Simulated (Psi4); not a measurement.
# C3H6 (cyclopropane) at B3LYP/6-31G(d) (spherical functions)

What is the vertical electron affinity of C3H6 (cyclopropane) at B3LYP/6-31G* (spherical functions)? 

The results are computed with Psi4 1.11.

**What is known from experiment.**

Q: What is known of its heat of combustion and formation?
A: Reference works give a combustion enthalpy of −2091.3 kJ/mol, with carbon dioxide gas and liquid water as products [4][5]; one of them refers it to 298.15 K [5]. A third compilation gives −499.89 kcal/mol from combustion calorimetry [6], which is the same to within about 0.3 kJ/mol after conversion. A calculation with gaseous water must allow for condensation, which makes the measured reaction more exothermic by roughly 44 kJ per mole of water. The compiled standard enthalpy of formation of the gas is 53.3 kJ/mol, and its standard entropy is 237.6 J/(K mol) [1].

Q: How long is the C–H bond?
A: A compiled value is 1.089 Å [2]. Anharmonic vibration makes an averaged C–H distance longer than the equilibrium one, typically by 0.01 to 0.02 Å, so a static optimisation should give a slightly shorter bond.

Q: How readily does it lose an electron or take up a proton?
A: The compiled first ionization energy is 9.86 eV [3]. It is adiabatic, so it is to be compared with the difference between the relaxed molecule and the relaxed cation, not with a vertical transition. The gas-phase proton affinity is compiled as 179.8 kcal/mol, on an older scale and for the cyclic protonated product, not a ring-opened cation [11].

Q: What does NMR show?
A: Compiled data put the ring protons at 0.2 ppm [9], well upfield of ordinary alkane CH₂ groups. The one-bond C–H coupling is 161.0 Hz [7]. Between protons, the geminal coupling is −4.3 Hz, and the vicinal couplings are 8.97 Hz (cis) and 5.58 Hz (trans) [8]; these were probably measured in the liquid or in solution, not in the gas.

Q: How polarisable is the molecule?
A: A reference work gives a mean static polarisability of 6.3 × 10⁻⁴⁰ C² m² J⁻¹, derived from the dielectric constant [10]. It includes the vibrational (atomic) polarisation, so a purely electronic calculation leaves out part of it.

Sources

[1] a printed reference work, on standard thermodynamic data of inorganic and organic substances
[2] a printed reference work, on semiempirical molecular orbital calculations of molecular geometries
[3] a printed reference work, on ionization energies and electron affinities of organic molecules
[4] a printed reference work, on combustion and vaporisation enthalpies of simple compounds
[5] a printed reference work, on standard thermochemical data of inorganic and organic substances
[6] a printed reference work, on heats of combustion of organic compounds
[7] a printed reference work, on carbon-13 NMR shifts and coupling constants
[8] a printed reference work, on proton NMR spin systems and coupling constants
[9] a printed reference work, on proton NMR shifts, units and azeotrope tables
[10] a printed reference work, on molecular polarisabilities and hyperpolarisabilities of small molecules
[11] a printed reference work, on ion-molecule reactions and isomeric ion reactivity

This is context; the session makes no direct comparison.

## Step 1: Starting point

C3H6 has 9 atoms, charge 0, and is taken as a singlet. As SMILES, `C1CC1`. The coordinates come from a PBE0-D4/def2-TZVP relaxation.

Bond lengths: C1–C2 1.497 Å, C1–C3 1.497 Å, C2–C3 1.497 Å, C1–H4 1.083 Å, C1–H5 1.083 Å, C2–H6 1.083 Å, C2–H7 1.083 Å, C3–H8 1.083 Å, C3–H9 1.083 Å. Some angles: C1–C2–C3 60.0°, C2–C1–C3 60.0°, C1–C3–C2 60.0°, C1–C2–H6 118.0°, C1–C2–H7 118.0°, C3–C2–H6 118.0°, C3–C2–H7 118.0°, C2–C1–H4 118.0°, C2–C1–H5 118.0°, C3–C1–H4 118.0°.

## Step 2: A single-point energy at B3LYP/6-31G(d) (spherical functions)

File c3h6.xyz:

```xyz
9
C3H6
C     -0.517900     0.019300    -0.686000
C      0.732100     0.469600     0.003900
C     -0.184700    -0.504300     0.676400
H     -1.333400     0.726200    -0.773800
H     -0.419800    -0.654400    -1.528000
H      0.766100     1.482700     0.384900
H      1.679800     0.102000    -0.369100
H      0.140000    -1.533900     0.760300
H     -0.773700    -0.153400     1.514500
```

File run_ase.py:

```python
import numpy as np
from ase.calculators.psi4 import Psi4
from ase.io import read

mol = read('c3h6.xyz')
calc = Psi4(atoms=mol, method='b3lyp', basis='6-31G*', memory='1600MB', num_threads=1, charge=0, multiplicity=1, label='psi4-calc')
calc.psi4.set_options({'puream': True, 'e_convergence': 1e-09, 'd_convergence': 1e-08, 'scf_type': 'pk', 'dft_radial_points': 99, 'dft_spherical_points': 590})
mol.calc = calc

print(f'energy: {mol.get_potential_energy():.6f} eV')
```

Command:

```console
python run_ase.py
```

psi4-calc.dat:

```text
[...]
  Running in c1 symmetry.
[...]
  Nuclear repulsion =   76.073909003447099
[...]
  Multiplicity = 1
[...]
  Nalpha       = 12
  Nbeta        = 12
[...]
    Number of basis functions: 54
[...]
   @RKS iter   1:  -117.62465003526901   -7.21924e-02   1.28466e-02 DIIS/ADIIS
[...]
   @RKS iter   9:  -117.89285948768709   -7.95808e-13   3.06732e-10 DIIS
[...]
    Orbital Energies [Eh]
    ---------------------
    Doubly Occupied:
       1A    -10.172264     2A    -10.171992     3A    -10.171989
       4A     -0.847354     5A     -0.592079     6A     -0.592070
       7A     -0.490698     8A     -0.462336     9A     -0.359284
      10A     -0.359273    11A     -0.288581    12A     -0.288569
[...]
  @RKS Final Energy:  -117.89285948768709
   => Energetics <=
    Nuclear Repulsion Energy =             76.0739090034470991
    One-Electron Energy =                -307.5400931059385812
    Two-Electron Energy =                 128.5956417903909994
    DFT Exchange-Correlation Energy =     -15.0223171755866236
    Empirical Dispersion Energy =           0.0000000000000000
    VV10 Nonlocal Energy =                  0.0000000000000000
    Total Energy =                       -117.8928594876870903
[...]
 Multipole Moments:
 ------------------------------------------------------------------------------------
     Multipole            Electronic (a.u.)      Nuclear  (a.u.)        Total (a.u.)
 ------------------------------------------------------------------------------------
 L = 1.  Multiply by 2.5417464519 to convert [e a0] to [Debye]
 Dipole X            :          0.0000059            0.0000000            0.0000059
 Dipole Y            :         -0.0000120            0.0000000           -0.0000120
 Dipole Z            :         -0.0001663            0.0001605           -0.0000058
 Magnitude           :                                                    0.0000146
[...]
```

Standard output:

```text
energy: -3208.028109 eV
```

It took 7.8 s on 1 thread of Intel Xeon 6975P-C (Granite Rapids), shared host; peak memory 1 GiB.

## Step 3: The doublet anion at the same level

File calc.py:

```python
import psi4

psi4.set_memory('1600 MB')
psi4.set_num_threads(1)
psi4.core.set_output_file('c3h6.out', False)

molecule = psi4.geometry("""
-1 2
C
C 1 1.497075
C 2 1.497084 1 60.00099
H 1 1.0828 2 118.02411 3 107.88798
H 1 1.082802 4 114.29079 3 145.4977
H 2 1.082907 1 118.01788 4 -0.00628
H 2 1.082771 6 114.2887 1 145.50236
H 3 1.082841 2 118.01613 7 -0.00715
H 3 1.082804 8 114.28477 2 -145.50006
symmetry c1
""")

options = {'basis': '6-31G*', 'reference': 'uks', 'puream': True, 'e_convergence': 1e-09, 'd_convergence': 1e-08, 'scf_type': 'pk', 'dft_radial_points': 99, 'dft_spherical_points': 590, 'maxiter': 100}
psi4.set_options(options)

e, wfn = psi4.energy("b3lyp", molecule=molecule, return_wfn=True)
psi4.oeprop(wfn, "LOWDIN_CHARGES", "MAYER_INDICES", "WIBERG_LOWDIN_INDICES")
print(f'b3lyp energy: {e:.10f} Eh')
```

Command:

```console
python calc.py
```

c3h6.out:

```text
[...]
  Running in c1 symmetry.
[...]
  Nuclear repulsion =   76.073899816192110
[...]
  Multiplicity = 2
[...]
  Nalpha       = 13
  Nbeta        = 12
[...]
    Number of basis functions: 54
[...]
   @UKS iter   1:  -117.08952661748837    4.62930e-01   1.82574e-02 ADIIS/DIIS
[...]
   @UKS iter  13:  -117.71186800104491   -1.59162e-12   6.64994e-09 DIIS
[...]
   @S^2 Observed:                7.507853996E-01
[...]
    Orbital Energies [Eh]
    ---------------------
    Alpha Occupied:
       1A     -9.939954     2A     -9.939674     3A     -9.939674
       4A     -0.618972     5A     -0.369026     6A     -0.369015
       7A     -0.264194     8A     -0.241834     9A     -0.134585
      10A     -0.134572    11A     -0.064959    12A     -0.064947
      13A      0.256740
    Alpha Virtual:
      14A      0.304760    15A      0.344982    16A      0.344985
      17A      0.378497    18A      0.422677    19A      0.422677
      20A      0.473620    21A      0.473626    22A      0.683570
      23A      0.769109    24A      0.773143    25A      0.773154
[...]
  @UKS Final Energy:  -117.71186800104491
   => Energetics <=
    Nuclear Repulsion Energy =             76.0738998161921103
    One-Electron Energy =                -312.7891245802831577
    Two-Electron Energy =                 134.2164184618924310
    DFT Exchange-Correlation Energy =     -15.2130616988462908
    Empirical Dispersion Energy =           0.0000000000000000
    VV10 Nonlocal Energy =                  0.0000000000000000
    Total Energy =                       -117.7118680010448912
[...]
 Multipole Moments:
 ------------------------------------------------------------------------------------
     Multipole            Electronic (a.u.)      Nuclear  (a.u.)        Total (a.u.)
 ------------------------------------------------------------------------------------
 L = 1.  Multiply by 2.5417464519 to convert [e a0] to [Debye]
 Dipole X            :          0.0009479           -0.0000667            0.0008812
 Dipole Y            :          0.0001426           -0.0001265            0.0000161
 Dipole Z            :         -0.0002270            0.0000735           -0.0001534
 Magnitude           :                                                    0.0008946
[...]
```

Standard output:

```text
b3lyp energy: -117.7118680010 Eh
```

It took 15 s on 1 thread of Intel Xeon 6975P-C (Granite Rapids), shared host; peak memory 1 GiB.

## Step 4: Outcome

At B3LYP/6-31G* (spherical functions):

| quantity | value |
| --- | --- |
| singlet C3H6: total energy | -117.89286 Eh |
| singlet C3H6: dipole moment | 0.00 D |
| singlet C3H6: HOMO energy | -7.85 eV |
| singlet C3H6: LUMO energy | 2.87 eV |
| singlet C3H6: HOMO–LUMO gap | 10.72 eV |
| doublet anion: total energy | -117.71187 Eh |
| doublet anion: HOMO energy (highest over α and β) | 6.99 eV |
| doublet anion: LUMO energy (lowest over α and β) | 8.29 eV |
| doublet anion: ⟨S²⟩ | 0.751 |
| vertical electron affinity (to the doublet anion) | -4.925 eV |

In words: The anion lies 4.93 eV (114 kcal/mol) above the neutral: the electron isn't bound at this level, and such a value depends on the basis. Without diffuse functions anions come out too high. The HOMO (doublet anion) lies at positive energy, 6.99 eV; only total energies tell whether the electron is bound.
